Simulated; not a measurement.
**Sc (hcp type): how the settings move a single-point run**

Aim: see which settings change the result for Sc (hcp type), by how much, and at what cost.

Program: an electronic-structure code. Level of theory: reference: DFT, PBEsol, PAW with the program's default frozen-core files, scalar-relativistic. These are calculated values, not measurements.

### Step 1. The starting structure

It takes space group P6_3/mmc (No. 194, hexagonal). Conventional cell: a = 2.540 Å, b = 2.540 Å, c = 4.246 Å, α = 90.00°, β = 90.00°, γ = 120.00°. Sc (site symmetry -6m2) is surrounded by 12 Sc at 2.54 to 2.58 Å.

Coordinates:

```cif
data_structure
_symmetry_space_group_name_H-M 'P 1'
_symmetry_Int_Tables_number 1
_cell_length_a 2.5400
_cell_length_b 2.5400
_cell_length_c 4.2464
_cell_angle_alpha 90.000
_cell_angle_beta 90.000
_cell_angle_gamma 120.000
_cell_volume 23.73
loop_
_atom_site_label
_atom_site_type_symbol
_atom_site_fract_x
_atom_site_fract_y
_atom_site_fract_z
_atom_site_occupancy
Sc1 Sc 0.33333 0.66667 0.25000 1
Sc2 Sc 0.66667 0.33333 0.75000 1
```

### Step 2. Reference

Input file input.yaml:

```yaml
crystal:
  lattice:
    - [2.5399906855, 0.0, 0.0]
    - [-1.2699953427, 2.199696459, 0.0]
    - [0.0, 0.0, 4.2463901724]
  atoms:
    - { symbol: Sc, position: [0.3333333333, 0.6666666667, 0.25] }
    - { symbol: Sc, position: [0.6666666667, 0.3333333333, 0.75] }
kpoints:
  mp_grid: { grid: [15, 15, 8] }
scf:
  occupations: { method: fermi_dirac, width: 0.1 }
hamiltonian:
  xc: pbesol
  pseudopotentials: { kind: paw }
output:
  forces: true
  stress: true
  eigenvalues: true
  populations: true
  write_density: true
  write_potential: true
  elf: true
  volumetric_format: npy
```

The run is started by

```sh
$ dft run input.yaml --threads 1 --pin off --max-ram 2048MiB --backend cpu --events-out ev --progress --plain --runs-dir out
```

### Step 3. Changed: n_extra_bands 16, dispersion d3bjatm

Changes to input.yaml since step 2:

```diff
@@ -12,2 +12,3 @@
   occupations: { method: fermi_dirac, width: 0.1 }
+  n_extra_bands: 16
 hamiltonian:
@@ -15,2 +16,3 @@
   pseudopotentials: { kind: paw }
+  dispersion: d3bjatm
 output:
@@ -20,5 +22 @@
   populations: true
-  write_density: true
-  write_potential: true
-  elf: true
-  volumetric_format: npy
```

**Question.** What will these runs give? Wanted: for each run, ending; energy change; pressure; gap; force.

The runs gave:

```
                                    run     ending                                     energy change  pressure (GPa)  gap (eV)  force (eV/Å)  cycles   time
                              reference  converged                                                 0           101.4      0.00          0.00       6  4.2 s
1: n_extra_bands 16, dispersion d3bjatm  converged  -734.4 meV/atom (offset of the dispersion model)            92.8      0.00          0.00       6  5.5 s
```

Times don't compare one to one where runs were asked for different outputs or read a saved state (see the inputs); cycles may leave out searches for a lower state.

Residual by cycle in the longest SCF loop of each run; runs are numbered as in the table. The quantity is the density residual dr2, in eV.

```
cycle  reference    run 1
    1    0.00448  0.00442
    2    0.00134  0.00138
    3     3.6e-5   1.3e-5
    4     4.6e-7   1.9e-7
    5     9.3e-9   1.2e-9
    6    4.5e-11  1.7e-11
```

What this shows: The energy moves by -734.4 meV/atom, nearly all of it the dispersion term itself (-734.4 meV/atom); that offset belongs to the model and is no gain or loss of stability; the pressure goes from 101.4 to 92.8 GPa. The structure is not at rest: the sound run finds 101 GPa, so these are no properties of the relaxed crystal. 

**Sources of the measured values.**

The values for scandium metal are compiled ones from reference works, suited to a general check of a calculation rather than a fine test. The hexagonal cell has a = 3.31 Å [1] and c = 5.274 ± 0.002 Å, the latter from diffraction data for the α phase [2]. The density is given as 2.992 g/cm³ for the hcp metal [5] and as 2.99 g/cm³ in two other compilations [6, 7], one of them specifying 20 °C [6].

The cohesive energy, from the solid to neutral ground-state atoms at 0 K, is 3.90 eV/atom [8]; a value of 89.9 kcal/mol [10] is the same energy in other units. The enthalpy of atomization at 298.15 K is 377.8 kJ/mol [9], and the same figure is tabulated as the standard enthalpy of sublimation to the monatomic gas [12]. This enthalpy includes the difference in heat content between gas and crystal, which raises it by about 2 kJ/mol over the 0 K energy. A static calculation that omits the zero-point motion of the lattice should give a cohesive energy larger than the 0 K value by roughly 0.03 eV/atom.

The standard entropy at 298 K is 34.6 J/(mol K) [4], and the temperature coefficient of the chemical potential, with its sign reversed, gives 34.64 J/(mol K) [3]. The transition from α to β scandium takes up 4.00 kJ/mol [4]; it occurs at high temperature, near 1600 K, where the metal becomes body-centred cubic, so this enthalpy is not the static energy difference between the two structures.

The quadrupole coupling e²Qq of ⁴⁵Sc in the metal, measured by NMR at room temperature, is 2.02 MHz [11]. Comparison with a computed electric field gradient also requires the nuclear quadrupole moment of ⁴⁵Sc.

Sources

[1] a printed reference work, on periodic table of element crystal structure data
[2] a printed reference work, on crystal structures and lattice constants of metals
[3] a printed reference work, on table of chemical potentials and temperature coefficients
[4] a printed reference work, on thermodynamic properties of rare-earth metals
[5] a printed reference work, on physical and magnetic constants of rare-earth metals
[6] a printed reference work, on unit conversions and physical properties of metals
[7] a printed reference work, on physical constants of elements and inorganic compounds
[8] a printed reference work, on covalent crystals and cohesive energies of elements
[9] a printed reference work, on atomization energies and heats of formation in teaching
[10] a printed reference work, on crystal bonding, cohesive energies and elasticity of elements
[11] a printed reference work, on nuclear quadrupole resonance data for metal compounds
[12] a printed reference work, on standard thermodynamic properties of inorganic substances

Timing: of two timed runs behind this (inputs of 2 atoms), the shorter needed 4.2 s of wall time and the longer 5.5 s, on one thread of Arm Neoverse V1. The hosts were shared, and the program was a development build.
